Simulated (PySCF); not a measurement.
# CH3Br (bromomethane): levels of theory compared

Aim: a comparison of 6 runs (B2PLYP/cc-pVTZ, B3LYP/cc-pVTZ, BHLYP/cc-pVTZ, M06-2X/cc-pVTZ, M06-L/cc-pVTZ, r2SCAN/cc-pVTZ) of CH3Br (bromomethane). 

The calculation is run with PySCF 2.14.0.

**What is known from experiment.**

Bromomethane is a symmetric top of C₃ᵥ symmetry, in which a polar single bond along the threefold axis joins a methyl group to bromine. The values below are compiled ones from reference works, and serve as a guide rather than as a fine test of a calculation.

The length of the C–Br bond is given as 1.939 Å from spectroscopy [6], as 1.936 Å in an older literature value [7] and as 193 pm [5]. The rotational constant B, perpendicular to the axis, is 9568.19 MHz [12]; the ground-state B₀ of 0.319160 cm⁻¹ [1] is the same result in other units. Its size fits the isotopologue with ⁷⁹Br, whose mass is the one to use in a comparison.

The polarity of the bond shows in the gas-phase dipole moment, listed as 1.82 D [2], 1.822 D [3] and 1.81 D [4]. The mean polarisability is 5.51 × 10⁻²⁴ cm³, an older value [17].

Infrared spectroscopy of the gas gives all six fundamentals. The C–Br stretch ν₃ lies at 611 cm⁻¹, the methyl rock ν₆ at 953.8 cm⁻¹, and the symmetric and degenerate methyl deformations ν₂ and ν₅ at 1305.1 and 1443.1 cm⁻¹ [1]. The symmetric and degenerate C–H stretches, ν₁ and ν₄, are at 2972 and 3056.3 cm⁻¹ [1]. These are observed, anharmonic frequencies: harmonic ones would be higher, by roughly 4 % for the C–H stretches and by only 1 or 2 % for the C–Br stretch.

Breaking the C–Br bond to give CH₃ and Br takes 294 kJ/mol [5]. A static well depth computed without spin-orbit coupling should be larger, for two reasons. The molecule loses roughly 17 kJ/mol of zero-point energy on dissociation, and spin-orbit coupling lowers the free bromine atom by roughly 15 kJ/mol.

The standard enthalpy of formation of the gas is −35.5 kJ/mol in one reference work [10] and −35.4 kJ/mol in another [11]. An older compilation has −8.4 kcal/mol at 298 K, or about −35 kJ/mol, and −4.72 kcal/mol at 0 K [9]. The two temperatures thus differ by 3.7 kcal/mol, and a computed value has to be matched to the right one. By convention the standard state of bromine at 298 K is the liquid, not gaseous Br₂.

The lone pairs on bromine govern the remaining energies. The first ionisation potential is 10.54 eV, a literature value quoted in a reference work [16], and the proton affinity is 664.2 kJ/mol [8]. In the ultraviolet, the A–X absorption is a continuum with its maximum at 49000 cm⁻¹ [1]; this is the top of a broad band, not an adiabatic excitation energy.

Methyl proton shifts of 2.69 ppm [13], 2.7 ppm [14] and, relative to tetramethylsilane, 2.68 ppm [15] are also tabulated. They are probably solution values, and so are doubtful as data for the free molecule.

Sources

[1] a printed reference work, on electronic states and constants of methyl halide molecules
[2] a printed reference work, on dipole moments of bonds and organic groups
[3] a printed reference work, on permittivity and dipole moments of gases
[4] a printed reference work, on selected electric dipole moments of small molecules
[5] a printed reference work, on naming, properties and preparation of alkyl halides
[6] a printed reference work, on bond lengths and angles of small carbon compounds
[7] a printed reference work, on hydrolysis kinetics and structure of acyl halides
[8] a printed reference work, on gas-phase proton affinities of small molecules
[9] a printed reference work, on thermochemical properties of small carbon compounds
[10] a printed reference work, on standard thermodynamic properties of carbon compounds
[11] a printed reference work, on standard thermodynamic properties of chemical substances
[12] a printed reference work, on rotational energy levels of symmetric rotor molecules
[13] a printed reference work, on organic acidities, proton shifts and infrared bands
[14] a printed reference work, on proton NMR shifts, units and azeotrope tables
[15] a printed reference work, on proton NMR chemical shifts and substituent effects
[16] a printed reference work, on ion-molecule reactions of neopentane with additives
[17] a printed reference work, on dielectric and polar properties of organic molecules

The runs below aren't set against these values.

**1. The structure to begin with**

The species is CH3Br (5 atoms), meant as a singlet with charge 0. As SMILES, `CBr`. Geometry: relaxed at PBE0-D4/def2-TZVP.

Bond lengths: C1–Br2 1.933 Å, C1–H3 1.086 Å, C1–H4 1.086 Å, C1–H5 1.086 Å. Angles: Br2–C1–H3 108.0°, Br2–C1–H4 108.0°, Br2–C1–H5 108.0°, H3–C1–H4 110.9°, H3–C1–H5 110.9°, H4–C1–H5 110.9°.

**2. A single-point energy at B2PLYP/cc-pVTZ (run 1)**

Contents of run.py:

```python
from pyscf import gto, dft, mp

mol = gto.M(
    atom=[
    ('C', (-0.106300, 0.123600, 0.088400)),
    ('Br', (1.001100, -1.164400, -0.833200)),
    ('H', (0.516500, 0.973700, 0.351300)),
    ('H', (-0.506300, -0.354100, 0.978000)),
    ('H', (-0.905000, 0.421200, -0.584500)),
],
    max_memory=1860,
    charge=0,
    basis='cc-pvtz',
    verbose=4,
    spin=0,
)

ks = dft.RKS(mol, xc='0.53*HF + 0.47*B88, 0.73*LYP')
ks.conv_tol = 1e-10
ks.grids.level = 5
ks.kernel()
if not ks.converged:
    ks = ks.newton().run(ks.mo_coeff, ks.mo_occ)

pt = mp.MP2(ks, frozen=10).run()
e_final = ks.e_tot + 0.27 * pt.e_corr
print('PT2 part  %.8f' % (0.27 * pt.e_corr))
print('E = %.10f Eh' % e_final)
```

The run is started by

```console
$ OMP_NUM_THREADS=1 python run.py
```

Standard output:

```text
PySCF version 2.14.0

[... 75 lines left out ...]
converged SCF energy = -2613.55604531719
[... 1 line left out ...]
******** <class 'pyscf.mp.mp2.RMP2'> ********
nocc = 12, nmo = 105
frozen orbitals 10
E(RMP2) = -2614.04802557651  E_corr = -0.491980259328061
E(SCS-RMP2) = -2614.03747270231  E_corr = -0.481427385128262
E_corr(same-spin) = -0.125710299306244
E_corr(oppo-spin) = -0.366269960021818
PT2 part  -0.13283467
E = -2613.6888799872 Eh
```

Wall time 21 s (1 thread of Intel Xeon at 2.70GHz, shared host); peak memory 0.61 GiB.

**3. A single-point energy at B3LYP/cc-pVTZ (run 2)**

Contents of run.py:

```python
from pyscf import gto, dft

mol = gto.Mole()
mol.atom = '''
C       -0.106300       0.123600       0.088400
Br       1.001100      -1.164400      -0.833200
H        0.516500       0.973700       0.351300
H       -0.506300      -0.354100       0.978000
H       -0.905000       0.421200      -0.584500
'''
mol.charge = 0
mol.basis = 'cc-pvtz'
mol.verbose = 3
mol.max_memory = 1860
mol.spin = 0
mol.build()

myscf = dft.RKS(mol, xc='b3lyp')
myscf.grids.level = 5
myscf.conv_tol = 1e-10
myscf.kernel()
if not myscf.converged:
    myscf = myscf.newton().run(myscf.mo_coeff, myscf.mo_occ)

energy = myscf.e_tot
print('E = %.10f Eh' % energy)
```

The run is started by

```console
$ OMP_NUM_THREADS=1 python run.py
```

Standard output:

```text
converged SCF energy = -2614.16083938929
E = -2614.1608393893 Eh
```

It took 25 s on 1 thread of Intel Xeon at 2.70GHz, shared host; peak memory 0.61 GiB.

Runs 3 to 5 aren't shown in full; the table further down has their settings and results.

**4. The energy at r2SCAN/cc-pVTZ (run 6)**

Contents of job.py:

```python
from pyscf import gto, dft

system = gto.M(
    atom='''
C     -0.200878     0.233570     0.167052
Br     1.891805    -2.200397    -1.574520
H      0.976044     1.840026     0.663861
H     -0.956768    -0.669152     1.848152
H     -1.710202     0.795953    -1.104545
''',
    spin=0,
    unit='bohr',
    verbose=3,
    basis='cc-pvtz',
    max_memory=1860,
)

mf = dft.RKS(system, xc='r2scan')
mf.conv_tol = 1e-10
mf.grids.level = 5
mf.kernel()
if not mf.converged:
    mf = mf.newton().run(mf.mo_coeff, mf.mo_occ)

energy = mf.e_tot
print('E = %.10f Eh' % energy)
```

The run is started by

```console
$ OMP_NUM_THREADS=1 python job.py
```

Standard output:

```text
converged SCF energy = -2614.08398534921
E = -2614.0839853492 Eh
```

Run time: 32 s. Hardware: 1 thread of Intel Xeon at 2.70GHz, shared host; peak memory 0.65 GiB.

**5. Overview of the runs**

```tsv
run	level	frozen core orbitals	energy (Eh)	dipole moment (D)	HOMO energy (eV)	LUMO energy (eV)	wall time
1	B2PLYP/cc-pVTZ	10	-2613.688880	1.98	-9.02	1.25	21 s
2	B3LYP/cc-pVTZ	–	-2614.160839	1.88	-7.68	-0.29	25 s
3	BHLYP/cc-pVTZ	–	-2614.091792	1.97	-9.09	0.95	22 s
4	M06-2X/cc-pVTZ	–	-2614.141526	1.94	-9.17	0.89	37 s
5	M06-L/cc-pVTZ	–	-2614.022435	1.78	-6.83	-0.45	30 s
6	r2SCAN/cc-pVTZ	–	-2614.083985	1.94	-6.94	-0.68	32 s
```

**6. What came out**

| quantity | value |
| --- | --- |
| run 6: total energy | -2614.08399 Eh |
| run 6: dipole moment | 1.94 D |
| run 6: HOMO energy | -6.94 eV |
| run 6: LUMO energy | -0.68 eV |
| run 6: HOMO–LUMO gap | 6.26 eV |

In words: The dipole moment (its size) runs from 1.78 D (M06-L/cc-pVTZ) to 1.98 D (B2PLYP/cc-pVTZ). A double hybrid's value is that of its SCF part. The HOMO–LUMO gap runs from 6.26 eV (r2SCAN/cc-pVTZ) to 10.28 eV (B2PLYP/cc-pVTZ). Totals of different functionals can't be ranked against each other. All runs together took 2.8 min, the longest 37 s.
